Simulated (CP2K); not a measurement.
# doublet S2O+, step by step

Aim: energy and gradient (doublet S2O+, U-r2SCAN/cc-pVDZ), then energy and forces (singlet S2O, r2SCAN/cc-pCVDZ), then energy and forces (doublet S2O+, U-r2SCAN/cc-pCVDZ), then energy and forces (singlet S2O, r2SCAN/cc-pVTZ), then energy and forces (doublet S2O+, U-r2SCAN/cc-pVTZ), then energy and forces (singlet S2O, r2SCAN/cc-pCVTZ), then energy and gradient (doublet S2O+, U-r2SCAN/cc-pCVTZ) of OS2. 

Program for the calculation: CP2K 2026.2.

1 further run of the same task is left out (it didn't finish).

**Experimental background.**

The species is the bent gas-phase molecule with the atom order S–S–O; all the values are compiled ones from reference works. Its geometry comes from infrared and microwave spectroscopy and is given under several definitions of structure, which treat zero-point vibration differently and so need not coincide. The S–O distance is 1.45621 ± 0.00013 Å as the equilibrium value r_e, 1.4554 ± 0.0003 Å in the mass-dependent structure r_m^ρ, 1.4586 ± 0.0019 Å in the substitution structure r_s and 1.457 ± 0.015 Å in the effective structure r_0 [4]. These span about 0.003 Å, and the gap of 0.0008 Å between r_e and r_m^ρ exceeds their combined uncertainties. For comparison with a computed energy minimum, r_e is the appropriate S–O distance, since the other three are not defined at the minimum. The S–S distance is 1.8840 ± 0.0002 Å (r_m^ρ), 1.8852 ± 0.0022 Å (r_s) and 1.887 ± 0.012 Å (r_0) [4], three values that agree within their uncertainties. Of these, r_m^ρ is designed to approximate the equilibrium distance most closely, but the S–O results show that it can depart from r_e by more than its quoted error. The S–S–O angle depends little on the definition: it is 117.876 ± 0.004° at equilibrium, 117.89 ± 0.01° for r_m^ρ, 117.91 ± 0.17° for r_s and 118.01 ± 0.43° for r_0 [4], while another compilation gives an r_0 angle of 118° [3].

The rotational constants from rotational spectroscopy, in the A-reduction, are A = 41915.44 MHz, B = 5059.1 MHz and C = 4507.16 MHz [6]. A second compilation lists A₀ = 1.398 cm⁻¹, B₀ = 0.169 cm⁻¹ and C₀ = 0.150 cm⁻¹ for the ground vibrational level [3], and the two sets agree after conversion of units, to the digits given. With B and C close together and A much larger, the molecule is a near-prolate asymmetric top. The total electric dipole moment is 1.47 D [5]. The first ionisation energy of the SSO isomer is 10.584 ± 0.005 eV [2]. The enthalpy of formation of the ideal gas from the elements at 0 K is −12.75 ± 0.25 kcal/mol [1]. This enthalpy includes the molecule's zero-point energy, roughly 3 kcal/mol, which has to be added to a static electronic energy, with the corresponding terms for the elements, before the two are compared.

Sources

[1] a printed reference work, on enthalpies of formation of small gas molecules
[2] a printed reference work, on ionisation energies of gas-phase atoms and small molecules
[3] a printed reference work, on rotational constants and geometry of small molecules
[4] a printed reference work, on Structures of small inorganic molecules from spectroscopy
[5] a printed reference work, on electric dipole moments of small molecules
[6] a printed reference work, on rotational and centrifugal distortion constants of asymmetric rotors

This is context; the session makes no direct comparison.

## (1) The structure to begin with

S2O+: 3 atoms, total charge +1, spin state doublet. As SMILES of the parent species, `O=S=S`. Geometry: relaxed at GFN2-xTB. That shape belongs to the parent species and isn't relaxed for this state.

Bond lengths: O1–S2 1.448 Å, S2–S3 1.909 Å. Angles: O1–S2–S3 114.6°.

## (2) Energy and forces at U-r2SCAN/cc-pVDZ (run 1)

Contents of job.inp:

```
&GLOBAL
  PROJECT job
  RUN_TYPE ENERGY_FORCE
  PRINT_LEVEL MEDIUM
&END GLOBAL

&FORCE_EVAL
  METHOD QUICKSTEP
  &DFT
    BASIS_SET_FILE_NAME ./cc_pvdz.basis
    POTENTIAL_FILE_NAME POTENTIAL
    CHARGE 1
    MULTIPLICITY 2
    UNRESTRICTED_KOHN_SHAM T
    &QS
      METHOD GAPW
      EPS_DEFAULT 1.0E-10
    &END QS
    &MGRID
      CUTOFF 280
      REL_CUTOFF 50
      NGRIDS 4
    &END MGRID
    &POISSON
      PERIODIC NONE
      POISSON_SOLVER WAVELET
    &END POISSON
    &SCF
      SCF_GUESS ATOMIC
      EPS_SCF 1.0E-06
      MAX_SCF 30
      &OT
        MINIMIZER DIIS
        PRECONDITIONER FULL_ALL
      &END OT
      &OUTER_SCF
        EPS_SCF 1.0E-06
        MAX_SCF 5
      &END OUTER_SCF
    &END SCF
    &XC
      &XC_FUNCTIONAL
        &MGGA_X_R2SCAN
        &END MGGA_X_R2SCAN
        &MGGA_C_R2SCAN
        &END MGGA_C_R2SCAN
      &END XC_FUNCTIONAL
    &END XC
    &PRINT
      &MOMENTS
        PERIODIC F
        REFERENCE COM
        MAX_MOMENT 1
      &END MOMENTS
      &MO_CUBES
        NLUMO 1
        NHOMO -1
        WRITE_CUBE F
      &END MO_CUBES
      &HIRSHFELD OFF
      &END HIRSHFELD
    &END PRINT
  &END DFT
  &SUBSYS
    &CELL
      ABC 10.4 10.4 10.4
      PERIODIC NONE
    &END CELL
    &COORD
      UNIT bohr
      O      0.8151712     2.2592054     0.9129645
      S      1.0572451    -0.3977118     0.3010334
      S     -1.8723973    -1.8614936    -1.2139979
    &END COORD
    &TOPOLOGY
      &CENTER_COORDINATES
      &END CENTER_COORDINATES
    &END TOPOLOGY
    &KIND O
      BASIS_SET cc-pVDZ
      POTENTIAL ALL
    &END KIND
    &KIND S
      BASIS_SET cc-pVDZ
      POTENTIAL ALL
    &END KIND
  &END SUBSYS
  &PRINT
    &FORCES ON
    &END FORCES
  &END PRINT
&END FORCE_EVAL
```

Command:

```bash
$ OMP_NUM_THREADS=2 cp2k.psmp -i job.inp -o job.out
```

Log, cut to the lines that bear on the results:

```text
CP2K| version string:                                       CP2K version 2026.2
[...]
 GLOBAL| Method name                                                        CP2K
[...]
 GLOBAL| Run type                                                   ENERGY_FORCE
[...]
 DFT| Spin unrestricted (spin-polarized) Kohn-Sham calculation               UKS
 DFT| Multiplicity                                                             2
[...]
 DFT| Charge                                                                   1
[...]
 FUNCTIONAL| MGGA_X_R2SCAN:
[...]
 FUNCTIONAL| MGGA_C_R2SCAN:
[...]
 QS| Method:                                                                GAPW
[...]
 QS| Density cutoff [a.u.]:                                                140.0
[...]
 QS| Relative density cutoff [a.u.]:                                        25.0
[...]
                             - Atoms:                                          3
[...]
                             - Spherical basis functions:                     50
[...]
 Number of electrons:                                                         20
[...]
     1 OT DIIS     0.15E+00    1.4     0.30951471      -824.8448797339 -8.25E+02
[...]
    27 OT DIIS     0.15E+00    1.1     0.00000067      -871.1011709572 -3.13E-09
  *** SCF run converged in    27 steps ***
[...]
  Overlap energy of the core charge distribution:               0.00000101207569
  Self energy of the core charge distribution:               -416.79710448554869
  Core Hamiltonian energy:                                   -463.36305233876726
  Hartree energy:                                              71.50651022577763
  Exchange-correlation energy:                                -13.26267178000056
[...]
  Dipole moment [Debye]
    X= -0.3617109E+00 Y= -0.2169316E+01 Z= -0.7154531E+00  Total=      2.3127129
[...]
 HOMO - LUMO gap [eV] :    1.167625
 ENERGY| Total FORCE_EVAL ( QS ) energy [hartree]           -871.101170964215726
[...]
```

It took 71 s on 2 threads of Intel Xeon 6975P-C (Granite Rapids), shared host; peak memory 0.9 GiB.

(Part 1 of 3 ends here.)
